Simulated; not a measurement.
# BrCl (bromine chloride) at 4 levels

Wanted: a comparison of 4 runs (B3LYP/6-31G*, PBE/def2-SVP, PBE0/6-31G*, BLYP/cc-pVTZ) of BrCl (bromine chloride). 

The results are computed with an electronic-structure code.

3 further runs of the same task are left out: 2 that didn't finish, 1 set aside as unsound or not needed.

**What is known from experiment.**

The values below refer to the gaseous diatomic molecule and come from reference works.

Microwave spectroscopy gives an equilibrium bond length r_e of 2.136091 ± 0.000021 Å [4]. Other compiled bond lengths are 2.138 Å [6] and 2.14 Å, the latter resting mainly on molecular spectroscopy [5]. Because r_e refers to the minimum of the potential curve, it can be compared directly with a calculated minimum, without a vibrational correction.

The energy for dissociation into gaseous Br and Cl atoms is listed as 51.5 kcal/mol at 298 K [1]. Compiled bond energies are 51.5 kcal/mol [2] and 52.1 kcal/mol [3]. The formation enthalpy at 298 K, combined with the well-known enthalpies of the atoms, leads to slightly more than 52 kcal/mol, which favours the higher figure at that temperature. A static calculation without spin–orbit coupling should give a larger well depth. Fine structure of the separated atoms, chiefly bromine, lowers the measured energy by about 4 kcal/mol, and zero-point motion lowers it by a further 0.6 kcal/mol or so. Thermal enthalpy at 298 K restores about 0.7 kcal/mol.

The standard enthalpy of formation of the gas is 14.6 kJ/mol [7], also given as 3.50 kcal/mol at 298 K [8]. At 0 K it is 5.28 kcal/mol [9]. The two temperatures involve different reference states, since bromine is liquid at 298 K and crystalline at 0 K.

The electric dipole moment has a magnitude of 0.52 D [10].

The nuclear quadrupole coupling constant eQq/h of ³⁵Cl, from hyperfine structure in the microwave rotational spectrum, is −103.6 MHz [12]; a 1955 compilation gives the same magnitude [11]. This is an early value, and later microwave work puts the magnitude roughly 1 % lower. For ⁷⁹Br the magnitude is 876.8 MHz [11].

Sources

[1] a printed reference work, on bond dissociation energies of gaseous molecules
[2] a printed reference work, on lone pairs, electronegativity and diatomic bond energies
[3] a printed reference work, on bond properties of heteronuclear diatomic molecules
[4] a printed reference work, on nuclear moments and diatomic microwave bond lengths
[5] a printed reference work, on bond energies and bond lengths of simple molecules
[6] a printed reference work, on bond force constants and lengths of diatomic molecules
[7] a printed reference work, on standard thermodynamic properties of inorganic substances
[8] a printed reference work, on thermodynamic properties of gaseous interhalogen compounds
[9] a printed reference work, on thermochemical properties of bromine and cadmium compounds
[10] a printed reference work, on molecular shape, bond polarity and dipole moments
[11] a printed reference work, on nuclear quadrupole coupling in diatomic halides
[12] a printed reference work, on nuclear quadrupole coupling constants and chemical bonding

This is context; the session makes no direct comparison.

**1. Starting point**

BrCl has 2 atoms, charge 0, and is taken as a singlet. As SMILES, `ClBr`. The bond length is the measured one.

Bond lengths: Cl1–Br2 2.136 Å.

**2. Energy and gradient at B3LYP/6-31G(d) (spherical functions) (run 1)**

job.yaml reads:

```yaml
crystal:
  periodic: [false, false, false]
  atoms:
    - symbol: Cl
      position_ang: [0.000000, 0.000000, 0.000000]
    - symbol: Br
      position_ang: [0.000000, 0.000000, 2.136065]
basis:
  gaussian:
    orbitals: 6-31G_st_-spherical.json
output:
  forces: true
  orbitals: {seedname: orbitals}
accuracy: high
hamiltonian:
  xc: {name: B3LYP}
```

The basis set 6-31G* is read from a file made from the Basis Set Exchange's data (not shown).

The run is started by

```bash
$ dft run job.yaml --threads 1 --pin off --max-ram 2610MiB --events-out events.jsonl --progress --plain --runs-dir runs
```

Output:

```text
Warning: RAYON_NUM_THREADS=1 ignored (pool sized by the plan → 1); use --threads N
Functional definition: B3LYP
  name "B3LYP"
  parameter a0 = 0.2
  parameter ax = 0.72
  parameter ac = 0.81
  exchange = (1 - a0 - ax)*slater_x + ax*b88_x + a0*exact_x
  correlation = (1 - ac)*vwn_rpa_c + ac*lyp_c
840 factors; integrals over basis functions are off by at most 4.3e-9 eV
mean field evaluation 1: about -82560.2528 eV, gradient 8.3e0 eV
mean field evaluation 2: about -82560.2421 eV, gradient 8.1e0 eV
mean field evaluation 4: about -82560.3986 eV, gradient 4.9e-1 eV
mean field evaluation 8: about -82560.4395 eV, gradient 3.1e-2 eV
mean field evaluation 16: about -82560.4395 eV, gradient 8.4e-7 eV
mean field -82560.43953974 eV, -3034.0401916097 hartree, gradient 7.3e-9 eV, S^2 0.000000; 0 other end points of the search recorded, 0 dependent functions left out
the calculation of the forces begins
reference -82560.43956720 eV, -3034.0401926187 hartree; 26, 26 occupied and 24, 24 virtual orbitals, 840 factors
Total energy: -82560.43956720 eV, -3034.0401926187 hartree
Atom 0 at     0.000000     0.000000     0.000000 Å, force     0.000000     0.000000    -0.876275 eV/Å
Atom 1 at     0.000000     0.000000     2.136065 Å, force     0.000000    -0.000000     0.876275 eV/Å
Dipole moment:    -0.000000    -0.000000     0.112800 e Å
```

It took 4.2 s on 1 thread of Arm Neoverse V1, shared host.

**3. Energy and forces at PBE/def2-SVP (run 2)**

in.yaml reads:

```yaml
crystal:
  periodic: [false, false, false]
  atoms:
    - {symbol: Cl, position_ang: [0.000000, 0.000000, 0.000000]}
    - {symbol: Br, position_ang: [0.000000, 0.000000, 2.136065]}
basis:
  gaussian:
    orbitals: def2-SVP
hamiltonian:
  xc: {name: PBE}
accuracy: high
output: {forces: true, orbitals: {seedname: orbitals}}
```

The run is started by

```bash
$ dft run in.yaml --threads 1 --pin off --max-ram 2610MiB --events-out events.jsonl --progress --plain --runs-dir runs
```

Output, cut to the lines that bear on the results:

```text
Warning: RAYON_NUM_THREADS=1 ignored (pool sized by the plan → 1); use --threads N
Functional definition: PBE
  name "PBE"
[...]
801 factors; integrals over basis functions are off by at most 4.7e-9 eV
[...]
mean field -82540.21687751 eV, -3033.2970224800 hartree, gradient 1.2e-8 eV, S^2 0.000000; 0 other end points of the search recorded, 0 dependent functions left out
[...]
reference -82540.21687902 eV, -3033.2970225356 hartree; 26, 26 occupied and 24, 24 virtual orbitals, 801 factors
Total energy: -82540.21687902 eV, -3033.2970225356 hartree
Atom 0 at     0.000000     0.000000     0.000000 Å, force     0.000000    -0.000000    -0.938697 eV/Å
Atom 1 at     0.000000     0.000000     2.136065 Å, force     0.000000     0.000000     0.938697 eV/Å
Dipole moment:     0.000000     0.000000     0.099673 e Å
```

Run time: 2.3 s. Hardware: 1 thread of Arm Neoverse V1, shared host.

Run 3 isn't shown in full; the table further down has it.

**4. Energy and gradient at BLYP/cc-pVTZ (run 4)**

run.yaml reads:

```yaml
crystal:
  periodic: [false, false, false]
  atoms:
    - {symbol: Cl, position_ang: [0.000000, 0.000000, 0.000000]}
    - {symbol: Br, position_ang: [0.000000, 0.000000, 2.136065]}
basis:
  gaussian: {orbitals: cc-pVTZ}
hamiltonian: {xc: {name: BLYP}}
accuracy: high
output: {forces: true, orbitals: {seedname: orbitals}}
```

The run is started by

```bash
$ dft run run.yaml --threads 1 --pin off --max-ram 2610MiB --events-out events.jsonl --progress --plain --runs-dir runs
```

Output, cut to the lines that bear on the results:

```text
Warning: RAYON_NUM_THREADS=1 ignored (pool sized by the plan → 1); use --threads N
Functional definition: BLYP
  name "BLYP"
[...]
1010 factors; integrals over basis functions are off by at most 4.6e-9 eV
[...]
mean field -82571.00697558 eV, -3034.4285377137 hartree, gradient 2.2e-8 eV, S^2 0.000000; 0 other end points of the search recorded, 0 dependent functions left out
[...]
reference -82571.00701190 eV, -3034.4285390487 hartree; 26, 26 occupied and 51, 51 virtual orbitals, 1010 factors
Total energy: -82571.00701190 eV, -3034.4285390487 hartree
Atom 0 at     0.000000     0.000000     0.000000 Å, force     0.000000     0.000000    -1.076808 eV/Å
Atom 1 at     0.000000     0.000000     2.136065 Å, force    -0.000000    -0.000000     1.076808 eV/Å
Dipole moment:     0.000000    -0.000000     0.093611 e Å
```

It took 4.8 s on 1 thread of Arm Neoverse V1, shared host.

**5. All runs side by side**

| run | level | energy (Eh) | dipole moment (D) | HOMO energy (eV) | LUMO energy (eV) | wall time |
| --- | --- | --- | --- | --- | --- | --- |
| 1 | B3LYP/6-31G* (spherical functions) | -3034.040193 | 0.54 | -8.07 | -3.67 | 4.2 s |
| 2 | PBE/def2-SVP | -3033.297023 | 0.48 | -6.77 | -4.15 | 2.3 s |
| 3 | PBE0/6-31G* (spherical functions) | -3033.549750 | 0.56 | -8.39 | -3.47 | 3.9 s |
| 4 | BLYP/cc-pVTZ | -3034.428539 | 0.45 | -6.84 | -4.21 | 4.8 s |

**6. What came out**

```
                       quantity           value
            run 4: total energy  -3034.42854 Eh
           run 4: dipole moment          0.45 D
             run 4: HOMO energy        -6.84 eV
             run 4: LUMO energy        -4.21 eV
           run 4: HOMO–LUMO gap         2.63 eV
run 4: largest force on an atom      1.077 eV/Å
```

What this shows: The dipole moment (its size) runs from 0.45 D (BLYP/cc-pVTZ) to 0.56 D (PBE0/6-31G*). The two ends differ in method and basis. The HOMO–LUMO gap runs from 2.62 eV (PBE/def2-SVP) to 4.91 eV (PBE0/6-31G*). Totals of different functionals can't be ranked against each other. All runs together took 15 s, the longest 4.8 s.
